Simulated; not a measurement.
**BrLi: vertical and adiabatic energies of changing the electron count, by script**

A script is to give vertical and adiabatic energies of changing the electron count; the system is BrLi.

All numbers are computed with an electronic-structure code, driven from Python. Level of theory: r2SCAN+D4/def2-SVP.

**Experimental background.**

**Q: How long is the bond?**
A: The equilibrium Li–Br distance in the gas-phase molecule is $2.17$ Å, a compiled value [4]. The rotational constant of the $X\,^1\Sigma^+$ ground state, compiled from molecular spectroscopy, is $B_e = 0.5554\ \mathrm{cm^{-1}}$ [6]. The two agree if the lithium is $^7\mathrm{Li}$; with $^6\mathrm{Li}$ the constant would be about 15% larger at the same distance.

**Q: What is the vibrational frequency?**
A: The compiled harmonic constant of the ground state is $\omega_e = 563.2\ \mathrm{cm^{-1}}$ [6]. Another reference work gives $563\ \mathrm{cm^{-1}}$ as the fundamental [1]. That label is doubtful, because anharmonicity puts the fundamental several $\mathrm{cm^{-1}}$ below $\omega_e$. A calculated harmonic frequency is best set beside the first value.

**Q: How strong is the bond?**
A: Reference works give a dissociation energy $D_e$ of $423\ \mathrm{kJ/mol}$, to neutral atoms rather than ions [1], a diatomic bond strength of $418\ \mathrm{kJ/mol}$ [2], and an experimental bond energy of $101\ \mathrm{kcal/mol}$ [3]. In common units these span about $5\ \mathrm{kJ/mol}$, so they suit a general comparison better than a fine test.

**Q: How large is the dipole moment?**
A: Compiled gas-phase values are $7.23$ D [4], $7.27$ D [5] and $24.26 \times 10^{-30}\ \mathrm{C\,m}$ [1]. The last equals the second after conversion, and the whole spread is below 1%.

**Q: What is known of the field gradient at bromine?**
A: The $^{79}\mathrm{Br}$ quadrupole coupling has a magnitude of $37.2\ \mathrm{MHz}$ in a compilation from 1955 [7]. This is an old value, and it does not fix the sign of the gradient.

Sources

[1] a printed reference work, on ionic bonding in gas-phase alkali halide molecules
[2] a printed reference work, on melting points, boiling points and bond dissociation energies
[3] a printed reference work, on polar covalence and bond energies of gaseous halides
[4] a printed reference work, on thermodynamic properties and molecular dipole moments tables
[5] a printed reference work, on bond lengths and dipole moments of small molecules
[6] a printed reference work, on spectroscopic constants of diatomic molecules
[7] a printed reference work, on nuclear quadrupole coupling in diatomic halides

Compared below:

From a printed reference work, data compilation, for the gas of BrLi: rotational constant 0.5554 cm⁻¹.

The runs below are set against these values where they give the same quantity.

### 1 The structure

Bond lengths: Li1–Br2 2.332 Å.

The script holds or builds the structure itself.

### 2 The script

File run_adiabatic.py:

```python
"""Vertical and adiabatic ionisation of BrLi."""

import itertools
import warnings

import dft
from ase import Atoms
from ase.data import atomic_numbers, covalent_radii
import numpy as np

params = {
    "basis_set": "def2-SVP",
    "xc": "r2scan",
    "dispersion": "d4",
    "net_charge": 1,
}


def main() -> None:
    warnings.simplefilter("ignore", dft.DeckWarning)

    atoms = Atoms(["Li", "Br"], positions=[
        (-0.9787, 0.3004, -0.5114),
        (1.0081, -0.3606, 0.5154),
    ])
    geometry = dft.Crystal.molecule_from_ase(atoms)

    calc = geometry.calculation()
    calc = calc.basis(gaussian=params["basis_set"])
    calc = calc.functional(params["xc"], dispersion=params["dispersion"])
    symbols = [site.symbol for site in geometry.cartesian_sites]
    start = np.array([site.position_ang for site in geometry.cartesian_sites], dtype=float)
    r = calc.relax(force_tolerance=0.01, max_steps=100).run(threads=1).report
    end = np.array(r["positions_ang"])

    minimum = dft.Crystal.molecule()
    for symbol, place in zip(symbols, end):
        minimum = minimum.atom(symbol, place.tolist())
    ion = (
        minimum.calculation()
        .basis(gaussian=params["basis_set"])
        .functional(params["xc"], dispersion=params["dispersion"])
        .charge(params["net_charge"])
        .spin("collinear", total=1)  # two spin channels
    )
    vertical = ion.run(threads=1).report
    settled = ion.relax(force_tolerance=0.01, max_steps=80).run(threads=1).report
    print(f"vertical ionisation energy   {vertical['free_energy_ev'] - r['free_energy_ev']:.3f} eV")
    print(f"adiabatic, no zero point     {settled['free_energy_ev'] - r['free_energy_ev']:.3f} eV")
    print(f"relaxation energy of the ion {vertical['free_energy_ev'] - settled['free_energy_ev']:.3f} eV")
    ionised = np.array(settled["positions_ang"])
    # pairs closer than 1.2 times the sum of covalent radii, before or after
    radius = [covalent_radii[atomic_numbers[s]] for s in symbols]
    span = lambda where, i, j: np.linalg.norm(where[i] - where[j])
    bonded = [(i, j) for i, j in itertools.combinations(range(len(symbols)), 2) if min(span(end, i, j), span(ionised, i, j)) < 1.2 * (radius[i] + radius[j])]
    print("pair        before    after (A)")
    for i, j in bonded:
        print(f"{symbols[i]}{i}-{symbols[j]}{j}".ljust(10), f"{span(end, i, j):8.4f} {span(ionised, i, j):8.4f}")


if __name__ == "__main__":
    main()
```

### 3 The input behind the calls

The package turns the script's settings into the engine's input (first run):

```yaml
crystal:
  periodic: [false, false, false]
  atoms:
    - { symbol: Li, position_ang: [-0.9787, 0.3004, -0.5114] }
    - { symbol: Br, position_ang: [1.0081, -0.3606, 0.5154] }
basis:
  gaussian:
    orbitals: def2-SVP
hamiltonian:
  xc: r2scan
  dispersion: d4
relax:
  f_tol: 0.01
  max_steps: 100
```

### 4 Launch

On the command line:

```sh
$ python run_adiabatic.py
```

The program printed:

```text
vertical ionisation energy   9.412 eV
adiabatic, no zero point     9.140 eV
relaxation energy of the ion 0.273 eV
pair        before    after (A)
Li0-Br1      2.1757   2.5916
```

Wall time 33 s (1 thread of Arm Neoverse V2, shared host); peak memory 0.21 GiB.

### 5 What changed from run to run

The engine's inputs for the other runs:

Run 2, against run 1:

```diff
@@ -4,2 +4,2 @@
-    - { symbol: Li, position_ang: [-0.9787, 0.3004, -0.5114] }
-    - { symbol: Br, position_ang: [1.0081, -0.3606, 0.5154] }
+    - { symbol: Li, position_ang: [-0.9121054511203581, 0.2782442738027449, -0.4769832077764413] }
+    - { symbol: Br, position_ang: [0.9415054511203581, -0.3384442738027449, 0.4809832077764413] }
@@ -12,3 +12,4 @@
-relax:
-  f_tol: 0.01
-  max_steps: 100
+magnetization:
+  spin_polarized: true
+  initial_magnetization: 1.0
+total_charge: 1.0
```

Run 3, against run 1:

```diff
@@ -4,2 +4,2 @@
-    - { symbol: Li, position_ang: [-0.9787, 0.3004, -0.5114] }
-    - { symbol: Br, position_ang: [1.0081, -0.3606, 0.5154] }
+    - { symbol: Li, position_ang: [-0.9121054511203581, 0.2782442738027449, -0.4769832077764413] }
+    - { symbol: Br, position_ang: [0.9415054511203581, -0.3384442738027449, 0.4809832077764413] }
@@ -11,0 +12,4 @@
+magnetization:
+  spin_polarized: true
+  initial_magnetization: 1.0
+total_charge: 1.0
@@ -14 +18 @@
-  max_steps: 100
+  max_steps: 80
```

### 6 The engine's runs

One row for each of the 3 runs:

| run | kind of run | system | unpaired or total moment | energy (eV) | <S²> | SCF cycles in all | CPU time (s) |
| --- | --- | --- | --- | --- | --- | --- | --- |
| 1 | relaxation | BrLi | not set | -70244.0409 | 0.00 | 42 | 4.7 |
| 2 | single point | BrLi, charge +1 | 1 | -70234.6285 | 0.75 | 48 | 6 |
| 3 | relaxation | BrLi, charge +1 | 1 | -70234.9013 | 0.75 | 121 | 22 |

Totals carry meaning only in balanced differences at one level of theory.

### 7 The relaxation of run 1, step by step

Relaxation path:

| step | E - E(step 1) (eV) | largest force component (eV/Å) |
| --- | --- | --- |
| 1 | 0.0000 | 0.7601 |
| 2 | -0.0731 | 0.1921 |
| 3 | -0.0762 | 0.0085 |

Step 1 is the start.

Before: Bond lengths: Li1–Br2 2.332 Å.

After: Bond lengths: Li1–Br2 2.176 Å.

### 8 Path of the relaxation of run 3

Step by step:

| step | energy from step 1 (eV) | largest force component (eV/Å) |
| --- | --- | --- |
| 1 | 0.0000 | 1.4976 |
| 2 | -0.2057 | 0.5672 |
| 3 | -0.2693 | 0.0999 |
| 4 | -0.2727 | 0.0155 |
| 5 | -0.2728 | 0.0018 |

Step 1 is the start.

Before: Bond lengths: Li1–Br2 2.176 Å.

After: Bond lengths: Li1–Br2 2.592 Å.

### 9 Summary of results

| quantity | value |
| --- | --- |
| vertical ionisation energy | 9.412 eV |
| adiabatic ionisation energy, no zero point | 9.140 eV |
| runs compared | 3 |

What this shows: The ionisation energy is a difference of two total energies at the neutral geometry; letting the ion relax lowers it by 0.27 eV. In CPU time, run 3 cost about 4.6 times as much as run 1. The relaxed geometry gives a rotational constant B of 0.55269 cm⁻¹ for the commonest isotopes; measured is 0.5554 cm⁻¹ (a printed reference work, data compilation), a miss of -0.5 %. Run 1: After 2 moves the largest shift is 0.078 Å. Run 3: After 4 moves the largest shift is 0.208 Å. The energies are electronic: no zero-point or thermal terms, and the basis set is short of its limit. 
